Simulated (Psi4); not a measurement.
**TPSSh/cc-pVTZ run of NaLi (lithium sodium)**

What is the energy change on altering one bond length of NaLi (lithium sodium) at TPSSh/cc-pVTZ? 

The calculation is run with Psi4 1.11.

**Experimental background.**

LiNa, the free gas-phase molecule: measured properties

Q: How long is the bond?
A: A compiled Li–Na distance is 2.885 Å [7]. Another reference work gives rₑ = 2.81 Å for the X ¹Σ⁺ ground state [6], an old value that is too short beside the usual 2.89 Å. Its rotational constant, Bₑ = 0.396 cm⁻¹ [6], corresponds to the same short bond and is likewise doubtful; the usual value is near 0.376 cm⁻¹.

Q: What is the vibrational frequency?
A: The compiled spectroscopic ωₑ of the ground state is 257.0 cm⁻¹ [6]. This is already a harmonic constant, so it can be set beside a calculated harmonic frequency without an anharmonic correction.

Q: How strongly is the molecule bound?
A: Compiled energies for dissociation are 0.91 eV [2][3] and 86.6 ± 6.3 kJ/mol [4], which agree within the stated uncertainty. The 0.91 eV figure is an older one, slightly above the modern zero-kelvin value. Zero-point energy puts a zero-kelvin dissociation energy about 0.016 eV below the calculated well depth; at room temperature, to which the value in [2] refers, thermal terms of about 0.03 eV act the other way.

Q: What energy is needed to ionise it?
A: The compiled first ionisation energy is 5.05 ± 0.04 eV [1].

Q: What are its electric properties?
A: The compiled dipole moment is 0.463 D [5]. The average ground-state polarizability is 40 × 10⁻²⁴ cm³ [8], an old value better suited to a general check than to a fine test.

Sources

[1] a printed reference work, on gas-phase ionization energies and ion heats of formation
[2] a printed reference work, on covalent bonding in s-state diatomic molecules
[3] a printed reference work, on covalent bonding in simple diatomic molecules
[4] a printed reference work, on dissociation energies of small intermetallic molecules
[5] a printed reference work, on electric dipole moments of small molecules
[6] a printed reference work, on spectroscopic constants of diatomic molecules
[7] a printed reference work, on bond lengths in diatomic and molecular halides and metals
[8] a printed reference work, on average electric dipole polarizabilities of molecules

The runs below aren't set against these values.

### Step 1. The system as given

The species is NaLi (2 atoms), meant as a singlet with charge 0. As SMILES, `[Li][Na]`. The bond length is the measured one.

Bond lengths: Li1–Na2 2.810 Å.

### Step 2. Energy and forces at TPSSh/cc-pVTZ

The input, calc.py:

```python
import psi4

psi4.set_memory('1600 MB')
psi4.set_num_threads(1)
psi4.core.set_output_file('output.dat', False)

mol = psi4.geometry("""
0 1
Li     0.000000     0.000000     0.000000
Na     0.000000     0.000000     2.810000
units angstrom
symmetry c1
no_reorient
no_com
""")

options = {'basis': 'cc-pVTZ', 'reference': 'rks', 'puream': True, 'e_convergence': 1e-09, 'd_convergence': 1e-08, 'scf_type': 'pk', 'dft_radial_points': 99, 'dft_spherical_points': 590}
psi4.set_options(options)

e, wfn = psi4.gradient('tpssh', return_wfn=True)
psi4.oeprop(wfn, 'WIBERG_LOWDIN_INDICES', 'LOWDIN_CHARGES', 'DIPOLE')
print('gradient / Eh bohr^-1')
print(e.np.round(6))
print(f'energy = {wfn.energy():.10f} Eh')
```

Started as:

```
python calc.py
```

output.dat:

```text
[...]
  Running in c1 symmetry.
[...]
  Nuclear repulsion =    6.214536637761565
[...]
  Multiplicity = 1
[...]
  Nalpha       = 7
  Nbeta        = 7
[...]
    Number of basis functions: 64
[...]
   @RKS iter   1:  -169.78710888394207   -1.29726e-01   1.43450e-03 DIIS/ADIIS
[...]
   @RKS iter   9:  -169.80628776473040   -3.52429e-12   1.39241e-09 DIIS
[...]
    Orbital Energies [Eh]
    ---------------------
    Doubly Occupied:
       1A    -38.370711     2A     -2.172645     3A     -1.965833
       4A     -1.098183     5A     -1.098160     6A     -1.098160
       7A     -0.125019
[...]
  @RKS Final Energy:  -169.80628776473040
   => Energetics <=
    Nuclear Repulsion Energy =              6.2145366377615652
    One-Electron Energy =                -250.1376083885292871
    Two-Electron Energy =                  88.8220851813291432
    DFT Exchange-Correlation Energy =     -14.7053011952917991
    Empirical Dispersion Energy =           0.0000000000000000
    VV10 Nonlocal Energy =                  0.0000000000000000
    Total Energy =                       -169.8062877647303992
[...]
  -Total Gradient:
     Atom            X                  Y                   Z
    ------   -----------------  -----------------  -----------------
       1       -0.000000000000     0.000000000000     0.003937464048
       2        0.000000000000    -0.000000000000    -0.003934974233
[...]
 Multipole Moments:
 ------------------------------------------------------------------------------------
     Multipole            Electronic (a.u.)      Nuclear  (a.u.)        Total (a.u.)
 ------------------------------------------------------------------------------------
 L = 1.  Multiply by 2.5417464519 to convert [e a0] to [Debye]
 Dipole X            :         -0.0000000            0.0000000           -0.0000000
 Dipole Y            :          0.0000000            0.0000000            0.0000000
 Dipole Z            :        -58.1442221           58.4114345            0.2672124
 Magnitude           :                                                    0.2672124
[...]
```

Standard output:

```text
gradient / Eh bohr^-1
[[-0.        0.        0.003937]
 [ 0.       -0.       -0.003935]]
energy = -169.8062877647 Eh
```

It took 18 s on 1 thread of Intel Xeon Platinum 8488C (Sapphire Rapids), shared host; peak memory 1.3 GiB.

### Step 3. The distorted shape: the energy at TPSSh/cc-pVTZ

The input, input.json:

```json
{
 "schema_name": "qcschema_input",
 "schema_version": 1,
 "molecule": {
  "schema_name": "qcschema_molecule",
  "schema_version": 2,
  "symbols": ["Li", "Na"],
  "geometry": [0.0, 0.0, -6.37215649, 0.0, 0.0, 5.31013041],
  "molecular_charge": 0,
  "molecular_multiplicity": 1,
  "fix_symmetry": "c1"
 },
 "driver": "energy",
 "model": {
  "method": "tpssh",
  "basis": "cc-pVTZ"
 },
 "keywords": {
  "puream": true,
  "e_convergence": 1e-09,
  "d_convergence": 1e-08,
  "scf_type": "pk",
  "dft_radial_points": 99,
  "dft_spherical_points": 590,
  "scf_properties": ["DIPOLE", "QUADRUPOLE", "WIBERG_LOWDIN_INDICES"]
 }
}
```

Started as:

```
psi4 --qcschema input.json -n 1 --memory 1600MB
```

stdout:

```text
[...]
  Running in c1 symmetry.
[...]
  Nuclear repulsion =    2.824789382633635
[...]
  Multiplicity = 1
[...]
  Nalpha       = 7
  Nbeta        = 7
[...]
    Number of basis functions: 64
[...]
   @RKS iter   1:  -169.75899758898538   -1.20861e-01   6.33896e-04 ADIIS/DIIS
[...]
   @RKS iter  25:  -169.76472665669507   -2.08331e-11   6.48647e-10 DIIS
[...]
    Orbital Energies [Eh]
    ---------------------
    Doubly Occupied:
       1A    -38.408144     2A     -2.208031     3A     -2.000563
       4A     -1.133702     5A     -1.133702     6A     -1.133372
       7A     -0.110328
[...]
  @RKS Final Energy:  -169.76472665669507
   => Energetics <=
    Nuclear Repulsion Energy =              2.8247893826336350
    One-Electron Energy =                -242.9146817365234767
    Two-Electron Energy =                  84.9744419611792949
    DFT Exchange-Correlation Energy =     -14.6492762639845449
    Empirical Dispersion Energy =           0.0000000000000000
    VV10 Nonlocal Energy =                  0.0000000000000000
    Total Energy =                       -169.7647266566951032
[...]
 Multipole Moments:
 ------------------------------------------------------------------------------------
     Multipole            Electronic (a.u.)      Nuclear  (a.u.)        Total (a.u.)
 ------------------------------------------------------------------------------------
 L = 1.  Multiply by 2.5417464519 to convert [e a0] to [Debye]
 Dipole X            :         -0.0000000            0.0000000           -0.0000000
 Dipole Y            :          0.0000000            0.0000000            0.0000000
 Dipole Z            :         -2.6456436            3.1951643            0.5495207
 Magnitude           :                                                    0.5495207
 L = 2.  Multiply by 1.3450342976 to convert [e a0^2] to [Debye ang]
 Quadrupole XX       :        -15.8748306            0.0000000          -15.8748306
 Quadrupole XY       :         -0.0000000            0.0000000           -0.0000000
[...]
```

The result, in JSON:

```text
{
 "driver": "energy",
 "model": {
  "method": "tpssh",
  "basis": "cc-pVTZ"
 },
 "success": true,
 "return_result": -169.76472665669507,
 "properties": {
  "calcinfo_nbasis": 64,
  "calcinfo_nmo": 64,
  "calcinfo_nalpha": 7,
  "calcinfo_nbeta": 7,
  "calcinfo_natom": 2,
  "nuclear_repulsion_energy": 2.824789382633635,
  "return_energy": -169.76472665669507,
  "scf_one_electron_energy": -242.91468173652348,
  "scf_two_electron_energy": 84.9744419611793,
  "scf_xc_energy": -14.649276263984545,
  "scf_dipole_moment": [-2.1814964064050113e-15, 3.442118501720174e-15, 0.549520716111223],
  "scf_total_energy": -169.76472665669507,
  "scf_iterations": 25
 }
}
```

Run time: 19 s. Hardware: 1 thread of Intel Xeon Platinum 8488C (Sapphire Rapids), shared host; peak memory 1.3 GiB.

### Step 4. Summary of results

At TPSSh/cc-pVTZ:

| quantity | value |
| --- | --- |
| first shape: total energy | -169.80629 Eh |
| first shape: dipole moment | 0.68 D |
| first shape: HOMO energy | -3.40 eV |
| first shape: LUMO energy | -1.48 eV |
| first shape: HOMO–LUMO gap | 1.93 eV |
| first shape: largest force on an atom | 0.202 eV/Å |
| distorted shape: total energy | -169.76473 Eh |
| distorted shape: dipole moment | 1.40 D |
| distorted shape: HOMO energy | -3.00 eV |
| distorted shape: LUMO energy | -2.51 eV |
| distorted shape: HOMO–LUMO gap | 0.49 eV |
| energy change with the Li1–Na2 bond stretched from 2.810 to 6.182 Å | 1.131 eV |

In words: One bond (distorted shape) is far stretched, which a spin-restricted single reference describes badly; a broken-symmetry solution may lie lower. With the Li1–Na2 bond stretched from 2.810 to 6.182 Å the energy rises by 1.13 eV (109 kJ/mol). The first shape isn't relaxed at this level, so the change isn't measured from a minimum. A restricted reference can't describe the breaking bond well at this length.
